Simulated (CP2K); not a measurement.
# PF5 (pentafluorophosphorane): a chain of runs, part 2 of 2

CP2K 2026.2.

**5. Energy and forces at HF/QZV3P-GTH (core potential, admm exchange PBEX, admm type ADMM2) (run 11)**

run.inp

```
&GLOBAL
  PROJECT_NAME run
  RUN_TYPE ENERGY_FORCE
  PRINT_LEVEL MEDIUM
&END GLOBAL
&FORCE_EVAL
  METHOD QS
  &DFT
    BASIS_SET_FILE_NAME GTH_BASIS_SETS
    BASIS_SET_FILE_NAME BASIS_ADMM_UZH
    POTENTIAL_FILE_NAME POTENTIAL_UZH
    &QS
      METHOD GPW
      EPS_DEFAULT 1.0E-10
    &END QS
    &MGRID
      CUTOFF 400
      REL_CUTOFF 50
      NGRIDS 4
    &END MGRID
    &POISSON
      PERIODIC NONE
      POISSON_SOLVER WAVELET
    &END POISSON
    &SCF
      SCF_GUESS ATOMIC
      EPS_SCF 1.0E-06
      MAX_SCF 100
      ADDED_MOS 10
      &DIAGONALIZATION
        ALGORITHM STANDARD
      &END DIAGONALIZATION
      &MIXING
        METHOD DIRECT_P_MIXING
        ALPHA 0.4
      &END MIXING
    &END SCF
    &XC
      &XC_FUNCTIONAL NONE
      &END XC_FUNCTIONAL
      &HF
        FRACTION 1
        &SCREENING
          EPS_SCHWARZ 1.0E-09
        &END SCREENING
        &MEMORY
          MAX_MEMORY 1750
        &END MEMORY
      &END HF
    &END XC
    &AUXILIARY_DENSITY_MATRIX_METHOD
      ADMM_TYPE ADMM2
      EXCH_CORRECTION_FUNC PBEX
    &END AUXILIARY_DENSITY_MATRIX_METHOD
    &PRINT
      &MOMENTS
        PERIODIC F
        REFERENCE COM
        MAX_MOMENT 1
      &END MOMENTS
      &MO ON
        ENERGIES T
        OCCUPATION_NUMBERS T
        NDIGITS 6
        &EACH
          QS_SCF 0
        &END EACH
        ADD_LAST NUMERIC
      &END MO
      &HIRSHFELD OFF
      &END HIRSHFELD
    &END PRINT
  &END DFT
  &SUBSYS
    &CELL
      ABC 10.9 10.9 10.9
      PERIODIC NONE
    &END CELL
    &COORD
      UNIT bohr
      F     -0.1130680    -1.8886376     2.3361456
      P     -0.0600423     0.3821895     0.4596664
      F     -2.5695797     1.3994858    -0.7023262
      F      0.2924918    -1.9091903    -2.3003069
      F      2.5082089     1.6372512    -0.2555571
      F     -0.3517971     2.2884508     2.7624111
    &END COORD
    &TOPOLOGY
      &CENTER_COORDINATES
      &END CENTER_COORDINATES
    &END TOPOLOGY
    &KIND F
      BASIS_SET ORB QZV3P-GTH-q7
      BASIS_SET AUX_FIT admm-tzp-q7
      POTENTIAL GTH-PBE0-q7
    &END KIND
    &KIND P
      BASIS_SET ORB QZV3P-GTH-q5
      BASIS_SET AUX_FIT admm-tzp-q5
      POTENTIAL GTH-PBE0-q5
    &END KIND
  &END SUBSYS
  &PRINT
    &FORCES ON
    &END FORCES
  &END PRINT
&END FORCE_EVAL
```

The run is started by

```console
$ OMP_NUM_THREADS=2 cp2k.psmp run.inp > run.out
```

Log:

```text
CP2K| version string:                                       CP2K version 2026.2
[...]
 GLOBAL| Method name                                                        CP2K
[...]
 GLOBAL| Run type                                                   ENERGY_FORCE
[...]
 DFT| Spin restricted Kohn-Sham (RKS) calculation                            RKS
 DFT| Multiplicity                                                             1
[...]
 DFT| Charge                                                                   0
[...]
 QS| Method:                                                                 GPW
[...]
 QS| Density cutoff [a.u.]:                                                200.0
[...]
 QS| Relative density cutoff [a.u.]:                                        25.0
[...]
                             - Atoms:                                          6
[...]
                             - Spherical basis functions:                    186
[...]
 Number of electrons:                                                         40
[...]
     1 P_Mix/Diag. 0.40E+00    3.7     1.82769186      -122.5228318847 -1.23E+02
[...]
    18 DIIS/Diag.  0.47E-06    2.5     0.00000053      -125.7742688694 -4.15E-12
  *** SCF run converged in    18 steps ***
[...]
  Overlap energy of the core charge distribution:               0.00000000767164
  Self energy of the core charge distribution:               -345.10357036263974
  Core Hamiltonian energy:                                     93.07575604575142
  Hartree energy:                                             149.32244809428843
  Exchange-correlation energy:                                 -0.60901226277418
  Hartree-Fock Exchange energy:                               -22.45989039167712
  Total energy:                                              -125.77426886937957
[...]
 ENERGY| Total FORCE_EVAL ( QS ) energy [hartree]           -125.774268869380023
 FORCES| Atomic forces [hartree/bohr]
 FORCES|   Atom     x               y               z               |f|
 FORCES|      1  2.68335221E-03  2.64522961E-02 -4.75159945E-02   5.44490044E-02
 FORCES|      2  3.89445936E-03 -2.16596069E-02 -2.58466418E-02   3.39463441E-02
 FORCES|      3  4.03008920E-02 -2.70303857E-02  5.79165080E-03   4.88707158E-02
 FORCES|      4 -9.89788369E-03  6.99452198E-02  8.30929446E-02   1.09063006E-01
 FORCES|      5 -4.13340386E-02 -3.08767973E-02 -5.80122586E-03   5.19185283E-02
 FORCES|      6  1.71338172E-03 -1.55213680E-02 -1.90097126E-02   2.46011730E-02
 FORCES| Sum    -2.63983704E-03  1.30935791E-03 -9.28897935E-03
 FORCES| Total atomic force                                       9.74516778E-03
[...]
```

Wall time 52 s (2 threads of Arm Neoverse V2, shared host); peak memory 1.3 GiB.

**6. Overview of the runs**

```tsv
run	level	partner	energy (Eh)	dipole moment (D)	HOMO energy (eV)	LUMO energy (eV)	wall time
1	HF/SZV-GTH (core potential, admm exchange PBEX, admm type ADMM2)	bond moved	-124.924973	0.90	-14.54	2.17	45 s
2	HF/DZVP-GTH (core potential, admm exchange PBEX, admm type ADMM2)	base	-125.613840	0.01	-17.56	3.55	45 s
3	HF/DZVP-GTH (core potential, admm exchange PBEX, admm type ADMM2)	bond moved	-125.575853	1.58	-16.45	1.97	50 s
4	HF/TZVP-GTH (core potential, admm exchange PBEX, admm type ADMM2)	base	-125.740336	0.01	-17.40	3.10	45 s
5	HF/TZVP-GTH (core potential, admm exchange PBEX, admm type ADMM2)	bond moved	-125.697070	1.58	-16.34	1.88	48 s
6	HF/TZV2P-GTH (core potential, admm exchange PBEX, admm type ADMM2)	base	-125.803339	0.01	-17.29	3.23	50 s
7	HF/TZV2P-GTH (core potential, admm exchange PBEX, admm type ADMM2)	bond moved	-125.754852	1.55	-16.25	2.10	50 s
8	HF/QZV2P-GTH (core potential, admm exchange PBEX, admm type ADMM2)	base	-125.812008	0.01	-17.30	2.22	48 s
9	HF/QZV2P-GTH (core potential, admm exchange PBEX, admm type ADMM2)	bond moved	-125.764164	1.55	-16.26	1.62	50 s
10	HF/QZV3P-GTH (core potential, admm exchange PBEX, admm type ADMM2)	base	-125.822615	0.01	-17.27	2.16	49 s
11	HF/QZV3P-GTH (core potential, admm exchange PBEX, admm type ADMM2)	bond moved	-125.774269	1.56	-16.23	1.60	52 s
```

Convergence of the HOMO energy of singlet PF5 with the basis set, against the last point:

```tsv
basis set	from the last (eV)	wall time
DZVP-GTH	-0.2965	45 s
TZVP-GTH	-0.1300	45 s
TZV2P-GTH	-0.0213	50 s
QZV2P-GTH	-0.0312	48 s
QZV3P-GTH	+0.0000	49 s
```

Convergence of the energy change with the P2–F4 bond stretched from 1.589 to 1.907 Å of singlet PF5 with the basis set, against the last point:

```tsv
basis set	from the last (eV)	wall time
DZVP-GTH	-0.2819	95 s
TZVP-GTH	-0.1382	92 s
TZV2P-GTH	+0.0038	1.7 min
QZV2P-GTH	-0.0136	98 s
QZV3P-GTH	+0.0000	1.7 min
```

**7. Outcome**

What follows sums up all 2 parts.

```
                                                                       quantity          value
                                             run 11, HF/QZV3P-GTH: total energy  -125.77427 Eh
                                            run 11, HF/QZV3P-GTH: dipole moment         1.56 D
                                              run 11, HF/QZV3P-GTH: HOMO energy      -16.23 eV
                                              run 11, HF/QZV3P-GTH: LUMO energy        1.60 eV
                                            run 11, HF/QZV3P-GTH: HOMO–LUMO gap       17.83 eV
 energy change with the P2–F4 bond stretched from 1.589 to 1.907 Å, HF/DZVP-GTH       1.034 eV
 energy change with the P2–F4 bond stretched from 1.589 to 1.907 Å, HF/TZVP-GTH       1.177 eV
energy change with the P2–F4 bond stretched from 1.589 to 1.907 Å, HF/TZV2P-GTH       1.319 eV
energy change with the P2–F4 bond stretched from 1.589 to 1.907 Å, HF/QZV2P-GTH       1.302 eV
energy change with the P2–F4 bond stretched from 1.589 to 1.907 Å, HF/QZV3P-GTH       1.316 eV
```

In words: For the HOMO energy of singlet PF5 to stay within 0.1 eV of the last point, TZV2P-GTH is the first point of the series from which all later ones do (50 s against 49 s). For the energy change with the P2–F4 bond stretched from 1.589 to 1.907 Å of singlet PF5 to stay within 0.1 eV of the last point, TZV2P-GTH is the first point of the series from which all later ones do (1.7 min against 1.7 min). For the energy change with the P2–F4 bond stretched from 1.589 to 1.907 Å of singlet PF5 to stay within 0.02 eV of the last point, TZV2P-GTH is the first point of the series from which all later ones do (1.7 min against 1.7 min). Over runs 1, 3, 5, 7, 9, 11 the dipole moment (its size) runs from 0.90 D (HF/SZV-GTH) to 1.58 D (HF/DZVP-GTH). Over runs 1, 3, 5, 7, 9, 11 the HOMO–LUMO gap runs from 16.71 eV (HF/SZV-GTH) to 18.41 eV (HF/DZVP-GTH). In run 1 the basis is minimal, so the values are rough. All runs together took 8.9 min, the longest 52 s.
